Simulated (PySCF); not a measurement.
# CF4 (SMILES FC(F)(F)F) at 6 levels

Wanted: a comparison of 6 runs (HF/STO-3G, HF/3-21G, B3LYP/6-31G*, B2PLYP/aug-cc-pVDZ, wB97M-V/aug-cc-pVDZ, SCS-MP2/aug-cc-pVDZ) of CF4. Input form: a Python script.

The results are computed with PySCF 2.14.0.

1 further run of the same task is left out (set aside as unsound or not needed).

**Experimental background.**

Reference works give the enthalpy of formation of the gas from the elements as −933.03 kJ/mol under standard conditions [1] and as −933.2 kJ/mol [2]; a compiled value for 0 K is −927.9 kJ/mol [3]. The last is the closest to a calculated reaction energy, but it still contains zero-point motion. That of the molecule amounts to roughly 45 kJ/mol and is offset only in part by that of the elements.

The mean static polarisability, from the dielectric constant, is compiled as 4.270 × 10⁻⁴⁰ C² m² J⁻¹ [5]. A compiled polarisability volume of 38.38 × 10⁻²⁵ cm³ [6] is the same quantity in other units, and the two agree. A dielectric measurement also takes in the vibrational polarisation, which is large for the strongly polar C–F bonds, so a purely electronic polarisability at fixed nuclei lies lower.

The compiled proton affinity is 529.3 kJ/mol [4]. X-ray photoelectron spectroscopy of the free molecule gave a C 1s binding energy of 301.8 ± 0.2 eV, a compiled value from work of 1970 [7].

Two values are less secure. The compiled F 1s binding energy, 695.0 ± 0.2 eV by the same technique [7], is an old one and lies somewhat below later determinations. The first ionisation energy is compiled as 16.0 eV [8], but CF₄⁺ dissociates promptly to CF₃⁺ and F, so this figure is unsuitable for comparison with an adiabatic energy.

Sources

[1] a printed reference work, on standard thermodynamic data of inorganic and organic substances
[2] a printed reference work, on thermochemical and physical properties of inorganic compounds
[3] a printed reference work, on standard thermodynamic properties of substances
[4] a printed reference work, on gas-phase proton affinities of small molecules
[5] a printed reference work, on molecular polarisabilities and hyperpolarisabilities of small molecules
[6] a printed reference work, on physical properties of adsorbate gases and vapors
[7] a printed reference work, on core-level binding energies of small gas molecules
[8] a printed reference work, on ionization and energy loss in detector gases

This is context; the session makes no direct comparison.

## Step 1: The molecule

CF4: 5 atoms, total charge 0, spin state singlet. As SMILES, `FC(F)(F)F`. The coordinates come from a PBE0-D4/def2-TZVP relaxation.

Bond lengths: F1–C2 1.318 Å, C2–F3 1.318 Å, C2–F4 1.318 Å, C2–F5 1.318 Å. Angles: F1–C2–F3 109.5°, F1–C2–F4 109.5°, F1–C2–F5 109.5°, F3–C2–F4 109.5°, F3–C2–F5 109.5°, F4–C2–F5 109.5°.

## Step 2: A single-point energy at HF/STO-3G (run 1)

job.py

```python
from pyscf import gto

system = gto.M(
    atom='''
F   -0.850100   0.025300   0.989500
C    0.010000  -0.014700  -0.008300
F    1.157500  -0.501300   0.420100
F   -0.464000  -0.786000  -0.966200
F    0.196600   1.203000  -0.476700
''',
    verbose=3,
    basis='sto-3g',
    max_memory=1860,
    spin=0,
)

mf = system.RHF()
mf.conv_tol = 1e-10
mf.kernel()
if not mf.converged:
    mf = mf.newton().run(mf.mo_coeff, mf.mo_occ)

e_final = mf.e_tot
print('Final energy', e_final)
```

Launch:

```sh
OMP_NUM_THREADS=1 python job.py
```

The log of the run:

```text
converged SCF energy = -429.569073313031
Final energy -429.5690733130309
```

It took 0.81 s on 1 thread of Intel Xeon at 2.70GHz, shared host; peak memory 0.12 GiB.

## Step 3: The energy at HF/3-21G (run 2)

job.py

```python
# FC(F)(F)F
from pyscf import gto

system = gto.M(
    atom=[
    ('F', (-0.850100, 0.025300, 0.989500)),
    ('C', (0.010000, -0.014700, -0.008300)),
    ('F', (1.157500, -0.501300, 0.420100)),
    ('F', (-0.464000, -0.786000, -0.966200)),
    ('F', (0.196600, 1.203000, -0.476700)),
],
    basis='3-21g',
    max_memory=1860,
    verbose=4,
    spin=0,
)

mf = system.RHF()
mf.conv_tol = 1e-10
mf.kernel()
if not mf.converged:
    mf = mf.newton().run(mf.mo_coeff, mf.mo_occ)

e_final = mf.e_tot
print('E = %.10f Eh' % e_final)
```

Launch:

```sh
OMP_NUM_THREADS=1 python job.py
```

The log of the run:

```text
PySCF version 2.14.0

[... 57 lines left out ...]
converged SCF energy = -433.296074005057
E = -433.2960740051 Eh
```

Run time: 0.89 s. Hardware: 1 thread of Intel Xeon at 2.70GHz, shared host; peak memory 0.12 GiB.

Runs 3 to 5 aren't shown in full; the table further down has their settings and results.

## Step 4: The energy at SCS-MP2/aug-cc-pVDZ (run 6)

job.py

```python
from pyscf import gto, scf, mp

mol = gto.M(
    atom='''
F     -1.606456     0.047810     1.869884
C      0.018897    -0.027779    -0.015685
F      2.187358    -0.947320     0.793874
F     -0.876833    -1.485325    -1.825853
F      0.371520     2.273341    -0.900832
''',
    basis='aug-cc-pvdz',
    unit='bohr',
    verbose=3,
    max_memory=1860,
    charge=0,
)

mf = scf.RHF(mol)
mf.conv_tol = 1e-10
mf.kernel()
if not mf.converged:
    mf = mf.newton().run(mf.mo_coeff, mf.mo_occ)

pt = mp.MP2(mf, frozen=5).run()
e_final = mf.e_tot + 1.2 * pt.e_corr_os + pt.e_corr_ss / 3
print('E = %.10f Eh' % e_final)
```

Launch:

```sh
OMP_NUM_THREADS=1 python job.py
```

The log of the run:

```text
converged SCF energy = -435.694725209189
E(RMP2) = -436.632293604204  E_corr = -0.937568395014305
E(SCS-RMP2) = -436.59282271102  E_corr = -0.898097501830888
E = -436.5928227110 Eh
```

Wall time 3.9 s (1 thread of Intel Xeon at 2.70GHz, shared host); peak memory 0.37 GiB.

## Step 5: All runs side by side

| run | level | integration grid | frozen core orbitals | energy (Eh) | dipole moment (D) of the reference | HOMO energy (eV) | LUMO energy (eV) | wall time |
| --- | --- | --- | --- | --- | --- | --- | --- | --- |
| 1 | HF/STO-3G | – | – | -429.569073 | 0.00 | -13.30 | 16.78 | 0.81 s |
| 2 | HF/3-21G | – | – | -433.296074 | 0.00 | -18.44 | 11.34 | 0.89 s |
| 3 | B3LYP/6-31G* (spherical functions) | 5 | – | -437.471789 | 0.00 | -11.63 | 5.36 | 10 s |
| 4 | B2PLYP/aug-cc-pVDZ | 5 | 5 | -437.248332 | 0.00 | -14.94 | 1.05 | 21 s |
| 5 | wB97M-V/aug-cc-pVDZ | 5 | – | -437.453823 | 0.00 | -15.24 | 1.21 | 76 s |
| 6 | SCS-MP2/aug-cc-pVDZ | – | 5 | -436.592823 | 0.00 | -18.65 | 2.16 | 3.9 s |

## Step 6: Outcome

```
                                          quantity          value
                               run 6: total energy  -436.59282 Eh
       run 6: dipole moment (Hartree–Fock density)         0.00 D
        run 6: HOMO energy (Hartree–Fock orbitals)      -18.65 eV
        run 6: LUMO energy (Hartree–Fock orbitals)        2.16 eV
      run 6: HOMO–LUMO gap (Hartree–Fock orbitals)       20.81 eV
run 6: correlation energy (5 core orbitals frozen)     -898.1 mEh
```

What this shows: Over runs 1, 2, 3, 4, 5 the HOMO–LUMO gap runs from 16.00 eV (B2PLYP/aug-cc-pVDZ) to 30.08 eV (HF/STO-3G). The two ends differ in method and basis. A double hybrid's value is that of its SCF part. Totals of different functionals can't be ranked against each other. In run 1 the basis is minimal, so the values are rough. All runs together took 1.9 min, the longest 76 s.
